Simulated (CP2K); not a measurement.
# S2 (sulfur dimer) at UPBE/TZV2P-MOLOPT-PBE-GTH (core potential), part 2 of 2

CP2K 2026.2.

## Step 3: The doublet cation, same level

molecule.xyz reads:

```xyz
2

S      0.000000     0.000000     0.000000
S      0.000000     0.000000     1.889200
```

qs.inp reads:

```
&GLOBAL
  PROJECT qs
  RUN_TYPE ENERGY
  PRINT_LEVEL MEDIUM
&END GLOBAL

&FORCE_EVAL
  METHOD QUICKSTEP
  &DFT
    BASIS_SET_FILE_NAME BASIS_MOLOPT_UZH
    POTENTIAL_FILE_NAME POTENTIAL_UZH
    CHARGE 1
    MULTIPLICITY 2
    UKS T
    &QS
      METHOD GPW
      EPS_DEFAULT 1.0E-10
    &END QS
    &MGRID
      CUTOFF 400
      REL_CUTOFF 50
      NGRIDS 4
    &END MGRID
    &POISSON
      PERIODIC NONE
      POISSON_SOLVER MULTIPOLE
    &END POISSON
    &SCF
      SCF_GUESS ATOMIC
      EPS_SCF 1.0E-06
      MAX_SCF 40
      &OT
        MINIMIZER CG
        PRECONDITIONER FULL_SINGLE_INVERSE
        LINESEARCH 3PNT
      &END OT
      &OUTER_SCF
        EPS_SCF 1.0E-06
        MAX_SCF 10
      &END OUTER_SCF
    &END SCF
    &XC
      &XC_FUNCTIONAL PBE
      &END XC_FUNCTIONAL
    &END XC
    &PRINT
      &MOMENTS
        PERIODIC F
        REFERENCE COM
        MAX_MOMENT 1
      &END MOMENTS
      &MO_CUBES
        NLUMO 5
        NHOMO -1
        WRITE_CUBE F
      &END MO_CUBES
      &HIRSHFELD OFF
      &END HIRSHFELD
    &END PRINT
  &END DFT
  &SUBSYS
    &CELL
      ABC 7 7 8.9
      PERIODIC NONE
    &END CELL
    &TOPOLOGY
      COORD_FILE_NAME molecule.xyz
      COORD_FILE_FORMAT XYZ
      &CENTER_COORDINATES
      &END CENTER_COORDINATES
    &END TOPOLOGY
    &KIND S
      BASIS_SET TZV2P-MOLOPT-PBE-GTH-q6
      POTENTIAL GTH-PBE-q6
    &END KIND
  &END SUBSYS
&END FORCE_EVAL
```

Run with:

```console
$ OMP_NUM_THREADS=1 cp2k.psmp -i qs.inp > qs.out 2>&1
```

The program printed:

```text
CP2K| version string:                                       CP2K version 2026.2
 CP2K| Input file name                                                    qs.inp

 GLOBAL| Basis set file name                                    BASIS_MOLOPT_UZH
 GLOBAL| Potential file name                                       POTENTIAL_UZH
 GLOBAL| Coordinate file name                                       molecule.xyz
 GLOBAL| Method name                                                        CP2K
 GLOBAL| Project name                                                         qs
 GLOBAL| Run type                                                         ENERGY
 GLOBAL| FFT library                                                       FFTW3
 GLOBAL| Diagonalization library                                       ScaLAPACK
 GLOBAL| Global print level                                               MEDIUM
 GLOBAL| Total number of message passing processes                             1
 GLOBAL| Number of threads for this process                                    1
 GLOBAL| CPU model name                                                  UNKNOWN

 CELL| Volume [angstrom^3]:                                           436.100000
 CELL| Vector a [angstrom]:       7.000     0.000     0.000   |a| =     7.000000
 CELL| Vector b [angstrom]:       0.000     7.000     0.000   |b| =     7.000000
 CELL| Vector c [angstrom]:       0.000     0.000     8.900   |c| =     8.900000
 CELL| Angle (b,c), alpha [degree]:                                    90.000000
 CELL| Angle (a,c), beta  [degree]:                                    90.000000
 CELL| Angle (a,b), gamma [degree]:                                    90.000000
 CELL| Numerically orthorhombic:                                             YES
 CELL| Periodicity                                                          NONE

 GENERATE|  Preliminary Number of Bonds generated:                             0
 GENERATE|  Achieved consistency in connectivity generation.

 PW_GRID| Information for grid number                                          1
 PW_GRID| Cutoff [a.u.]                                                     40.2
 PW_GRID| spherical cutoff:                                                   NO
 PW_GRID|   Bounds   1              0      49                Points:          50
 PW_GRID|   Bounds   2              0      49                Points:          50
 PW_GRID|   Bounds   3              0      49                Points:          50
 PW_GRID| Volume element (a.u.^3)  0.2354E-01     Volume (a.u.^3)      2942.9487
 PW_GRID| Grid span                                                    HALFSPACE

 DFT| Spin unrestricted (spin-polarized) Kohn-Sham calculation               UKS
 DFT| Multiplicity                                                             2
 DFT| Number of spin states                                                    2
 DFT| Charge                                                                   1
 DFT| Self-interaction correction (SIC)                                       NO
 DFT| Cutoffs: density                                              1.000000E-10
 DFT|          gradient                                             1.000000E-10
 DFT|          tau                                                  1.000000E-10
 DFT|          cutoff_smoothing_range                               0.000000E+00
 DFT| XC density smoothing                                                  NONE
 DFT| XC derivatives                                                          PW

 FUNCTIONAL| PBE:

 QS| Method:                                                                 GPW
 QS| Density plane wave grid type                        NON-SPHERICAL FULLSPACE
 QS| Number of grid levels:                                                    4
 QS| Density cutoff [a.u.]:                                                200.0
 QS| Multi grid cutoff [a.u.]: 1) grid level                               200.0
 QS|                           2) grid level                                66.7
 QS|                           3) grid level                                22.2
 QS|                           4) grid level                                 7.4
 QS| Grid level progression factor:                                          3.0
 QS| Relative density cutoff [a.u.]:                                        25.0
 QS| Interaction thresholds: eps_pgf_orb:                                1.0E-05
 QS|                         eps_filter_matrix:                          0.0E+00
 QS|                         eps_core_charge:                            1.0E-12
 QS|                         eps_rho_gspace:                             1.0E-10
 QS|                         eps_rho_rspace:                             1.0E-10
 QS|                         eps_gvg_rspace:                             1.0E-05
 QS|                         eps_ppl:                                    1.0E-02
 QS|                         eps_ppnl:                                   1.0E-07

 ATOMIC KIND INFORMATION

  1. Atomic kind: S                                     Number of atoms:       2

     Orbital Basis Set                                   TZV2P-MOLOPT-PBE-GTH-q6

       Number of orbital shell sets:                                           1
       Number of orbital shells:                                               9
       Number of primitive Cartesian functions:                                4
[... 119 lines left out ...]
  Decoupling Energy:                                               0.1223439058
[... 17 lines left out ...]
  Decoupling Energy:                                               0.1190978233
[... 17 lines left out ...]
  Decoupling Energy:                                               0.1196684556
[... 17 lines left out ...]
  Decoupling Energy:                                               0.1197007607
[... 17 lines left out ...]
  Decoupling Energy:                                               0.1197098830
[... 17 lines left out ...]
  Decoupling Energy:                                               0.1197081777
[... 17 lines left out ...]
  Decoupling Energy:                                               0.1197075850
[... 17 lines left out ...]
  Decoupling Energy:                                               0.1197073459
[... 17 lines left out ...]
  Decoupling Energy:                                               0.1197073000
[... 17 lines left out ...]
  Decoupling Energy:                                               0.1197072985
[... 17 lines left out ...]
  Decoupling Energy:                                               0.1197072650
[... 17 lines left out ...]
  Decoupling Energy:                                               0.1197073071
[... 17 lines left out ...]
  Decoupling Energy:                                               0.1197080429
[... 26 lines left out ...]
  Hartree energy:                                              22.09483927518794
[... 26 lines left out ...]
  Decoupling Energy:                                               0.1197071826
[... 17 lines left out ...]
  Decoupling Energy:                                               0.1197074861
[... 17 lines left out ...]
  Decoupling Energy:                                               0.1197073521
[... 17 lines left out ...]
  Decoupling Energy:                                               0.1197086020
[... 17 lines left out ...]
  Decoupling Energy:                                               0.1197073102
[... 17 lines left out ...]
  Decoupling Energy:                                               0.1197073748
[... 17 lines left out ...]
  Decoupling Energy:                                               0.1197075116
[... 17 lines left out ...]
  Decoupling Energy:                                               0.1197077115
[... 17 lines left out ...]
  Decoupling Energy:                                               0.1197073344
[... 17 lines left out ...]
  Decoupling Energy:                                               0.1197080113
[... 17 lines left out ...]
  Decoupling Energy:                                               0.1197091942
[... 17 lines left out ...]
  Decoupling Energy:                                               0.1197080404
[... 17 lines left out ...]
  Decoupling Energy:                                               0.1197075809
[... 25 lines left out ...]
  Total energy:                                               -20.04326889699389
[... 27 lines left out ...]
  Decoupling Energy:                                               0.1197076729
[... 17 lines left out ...]
  Decoupling Energy:                                               0.1197077625
[... 17 lines left out ...]
  Decoupling Energy:                                               0.1197076932
[... 17 lines left out ...]
  Decoupling Energy:                                               0.1197074913
[... 17 lines left out ...]
  Decoupling Energy:                                               0.1197079616
[... 17 lines left out ...]
  Decoupling Energy:                                               0.1197076387
[... 17 lines left out ...]
  Decoupling Energy:                                               0.1197077022
[... 17 lines left out ...]
  Decoupling Energy:                                               0.1197077267
[... 17 lines left out ...]
  Decoupling Energy:                                               0.1197076693
[... 17 lines left out ...]
  Decoupling Energy:                                               0.1197077433
[... 17 lines left out ...]
  Decoupling Energy:                                               0.1197077293
[... 17 lines left out ...]
  Decoupling Energy:                                               0.1197077012
[... 1 line left out ...]
  Decoupling Energy:                                               0.1197077105
     - OT LS       0.26E+00    0.6                      -20.0432693604
  Decoupling Energy:                                               0.1197077142
     - OT LS       0.17E+00    0.6                      -20.0432693603
  Decoupling Energy:                                               0.1197077099
    37 OT CG       0.14E+00    0.9     0.00000123       -20.0432693604 -9.10E-11
  Decoupling Energy:                                               0.1197077036
     - OT LS       0.19E+00    0.6                      -20.0432693604
  Decoupling Energy:                                               0.1197077011
     - OT LS       0.18E+00    0.6                      -20.0432693604
  Decoupling Energy:                                               0.1197077017
    38 OT CG       0.15E+00    1.0     0.00000074       -20.0432693604 -8.67E-11

  *** SCF run converged in    38 steps ***

  Electronic density on regular grids:        -11.0000000000        0.0000000000
  Core density on regular grids:               11.9999999987       -0.0000000013
  Total charge density on r-space grids:        0.9999999987
  Total charge density g-space grids:           0.9999999987

  Overlap energy of the core charge distribution:               0.00000001883739
  Self energy of the core charge distribution:                -48.34587040276067
  Core Hamiltonian energy:                                     10.29768174814589
  Hartree energy:                                              22.09462560552575
  Exchange-correlation energy:                                 -4.08970633018986

  Total energy:                                               -20.04326936044150

  outer SCF iter =    3 RMS gradient =   0.74E-06 energy =        -20.0432693604
  outer SCF loop converged in   3 iterations or  348 steps

  Integrated spin density:                                          1.0000000000
  Integrated absolute spin density:                                 1.0780052807
  Ideal and single determinant S**2 :                    0.750000       0.753599

 !-----------------------------------------------------------------------------!
                     Mulliken Population Analysis

 #  Atom  Element  Kind  Atomic population (alpha,beta) Net charge  Spin moment
       1     S        1         2.999994     2.500008     0.499998     0.499986
       2     S        1         3.000006     2.499992     0.500002     0.500014
 # Total charge and spin        6.000000     5.000000     1.000000     1.000000

 !-----------------------------------------------------------------------------!

 ELECTRIC/MAGNETIC MOMENTS
  Reference Point [Bohr]              6.61404147      6.61404147      8.40928129
  Charges
    Electronic=    -11.00000000    Core=    12.00000000    Total=     1.00000000
  Dipoles are based on the traditional operator.
  Dipole moment [Debye]
    X= -0.1287058E-04 Y=  0.4125108E-05 Z=  0.1606528E-04  Total=      0.0000210

  Eigenvalues of the occupied subspace spin            1
 ---------------------------------------------
      -1.06384064     -0.86100577     -0.64647046     -0.61569288
      -0.61524846     -0.48754199
 Fermi Energy [eV] :  -13.266692

  Eigenvalues of the occupied subspace spin            2
 ---------------------------------------------
      -1.05269587     -0.83844604     -0.63630372     -0.61064006
      -0.58233053
 Fermi Energy [eV] :  -15.846020

  Using OT eigensolver for additional unoccupied orbitals spin            1
  Lowest Eigenvalues of the unoccupied subspace spin            1
 -----------------------------------------------------
 OT| Eigensolver reached convergence in 69 iterations
      -0.48298973     -0.30746904     -0.11286981     -0.08854806
      -0.08830707

  Using OT eigensolver for additional unoccupied orbitals spin            2
  Lowest Eigenvalues of the unoccupied subspace spin            2
 -----------------------------------------------------
 OT| Eigensolver reached convergence in 73 iterations
      -0.47501779     -0.44140383     -0.29863401     -0.10739779
      -0.08663294

 HOMO - LUMO gap [eV] :    0.123873
 HOMO - LUMO gap [eV] :    2.920128

 ENERGY| Total FORCE_EVAL ( QS ) energy [hartree]            -20.043269360441503

 MEMORY| Estimated peak process memory [MiB]                                 552

 -------------------------------------------------------------------------------
 ----                             MULTIGRID INFO                            ----
 -------------------------------------------------------------------------------
 count for grid        1:            981          cutoff [a.u.]          200.00
 count for grid        2:           3015          cutoff [a.u.]           66.67
 count for grid        3:           1017          cutoff [a.u.]           22.22
 count for grid        4:            363          cutoff [a.u.]            7.41
 total gridlevel count  :           5376

 -------------------------------------------------------------------------------
 -                                                                             -
 -                                T I M I N G                                  -
 -                                                                             -
 -------------------------------------------------------------------------------
 SUBROUTINE                       CALLS  ASD         SELF TIME        TOTAL TIME
                                MAXIMUM       AVERAGE  MAXIMUM  AVERAGE  MAXIMUM
 CP2K                                 1  1.0    0.069    0.069  238.344  238.344
 qs_energies                          1  2.0    0.000    0.000  238.084  238.084
 scf_env_do_scf                       1  3.0    0.000    0.000  237.194  237.194
 scf_env_do_scf_inner_loop          348  4.0    0.026    0.026  234.711  234.711
 qs_ks_update_qs_env                351  5.0    0.003    0.003  188.721  188.721
 rebuild_ks_matrix                  348  6.0    0.001    0.001  188.697  188.697
 qs_ks_build_kohn_sham_matrix       348  7.0    0.037    0.037  188.697  188.697
 qs_vxc_create                      348  8.0    0.006    0.006  168.912  168.912
 xc_rho_set_and_dset_create         348 10.0    2.191    2.191  138.208  138.208
 fft_wrap_pw1pw2                   7585 10.0    0.114    0.114  118.767  118.767
 fft_wrap_pw1pw2_200               4783 11.7    0.465    0.465  114.682  114.682
 xc_exc_calc                        230  9.0    0.633    0.633   91.204   91.204
 xc_functional_eval                 348 11.0    0.003    0.003   87.099   87.099
 pbe_lsd_eval                       348 12.0   87.096   87.096   87.096   87.096
 fft3d_s                           7586 12.0   82.188   82.188   82.213   82.213
 -------------------------------------------------------------------------------

 -------------------------------------------------------------------------------
```

It took 4 min on 1 thread of Arm Neoverse V1, shared host; peak memory 0.54 GiB.

## Step 4: Results

The summary covers parts 1 to 2.

At UPBE/TZV2P-MOLOPT-PBE-GTH (core potential):

| quantity | value |
| --- | --- |
| triplet S2: total energy | -20.38822 Eh |
| triplet S2: dipole moment | 0.00 D |
| triplet S2: HOMO energy (highest over α and β) | -5.64 eV |
| triplet S2: LUMO energy (lowest over α and β) | -4.27 eV |
| triplet S2: ⟨S²⟩ | 2.006 |
| doublet cation: total energy | -20.04327 Eh |
| doublet cation: HOMO energy (highest over α and β) | -13.27 eV |
| doublet cation: LUMO energy (lowest over α and β) | -13.14 eV |
| doublet cation: ⟨S²⟩ | 0.754 |
| vertical ionisation energy (to the doublet cation) | 9.387 eV |

The vertical ionisation energy comes to 9.39 eV (216 kcal/mol).
